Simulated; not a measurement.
# GaSb: the cost of one run

Program: an electronic-structure code through its Python package. Level of theory: DFT r2SCAN, plane waves, PAW. These are calculated values, not measurements.

The COD entry's cell or inner coordinates are ideal or old and differ from later refinements, so a difference from it is no clean test against experiment.

### Step 1. Starting point

The structure is cubic, space group F-43m (No. 216). The conventional cell has a = 6.118 Å, b = 6.118 Å, c = 6.118 Å, α = 90.00°, β = 90.00°, γ = 90.00°. Ga (site symmetry -43m) is surrounded by 4 Sb at 2.65 Å. Sb (site symmetry -43m) is surrounded by 4 Ga at 2.65 Å.

The script holds or builds the structure itself.

### Step 2. The code

run_strain.py

```python
"""Energy of GaSb under rhombohedral strain, ions carried with the cell."""

import dft as az
import matplotlib.pyplot as plt
import numpy as np

VECTORS = np.array([
    [0.0, 3.059, 3.059],
    [3.059, 0.0, 3.059],
    [3.059, 3.059, 0.0],
])
SITES = [
    ("Ga", (0.0, 0.0, 0.0)),
    ("Sb", (0.25, 0.25, 0.25)),
]


def on_lattice(cell):
    crystal = az.Crystal(lattice=az.Lattice.of(cell))
    for symbol, position in SITES:
        crystal = crystal.atom(symbol, position)
    return crystal


def main() -> None:
    # clamped ions: the fractional positions stay as typed
    values = np.linspace(-0.01, 0.01, 5)
    energies = []
    for d in values:
        strain = d / 2 * (np.ones((3, 3)) - np.eye(3))
        cell = VECTORS @ (np.eye(3) + strain)
        calculation = (
            on_lattice(cell).calculation()
            .functional("r2scan")
            .pseudopotentials("paw")
            .basis(530)
            .occupations("gaussian", width=0.02)
            .kpoints(6, 6, 6)
            .stress()
        )
        r = calculation.run().report
        energies.append(r["free_energy_ev"] / len(SITES))
        s = r["stress_gpa"]
        print(f"d = {d:+.4f}  stress xx yy zz xy (GPa, compression positive): {s[0][0]:8.3f} {s[1][1]:8.3f} {s[2][2]:8.3f} {s[0][1]:8.3f}")
    energies = np.array(energies)

    for value, e in zip(values, energies):
        print(f"strain {value:7.3f}   E - Emin = {1000 * (e - energies.min()):9.3f} meV/atom")
    plt.figure(figsize=(4.5, 3))
    plt.plot(values, 1000 * (energies - energies.min()), "o-")
    plt.xlabel("strain")
    plt.ylabel("meV/atom")
    plt.tight_layout()
    plt.savefig("strain.png", dpi=100)
    curvature = 2 * np.polyfit(values, energies, 3)[1]
    volume = abs(np.linalg.det(VECTORS)) / len(SITES)
    print(f"d2E/dd2 over the volume: {curvature / volume * 160.21766:.1f} GPa")


if __name__ == "__main__":
    main()
```

### Step 3. Running it

Launch:

```sh
$ python run_strain.py
```

Q: Estimate wall time and peak memory on 1 thread of Arm Neoverse V2, shared host.

About 36 s, with a peak of 0.66 GiB.
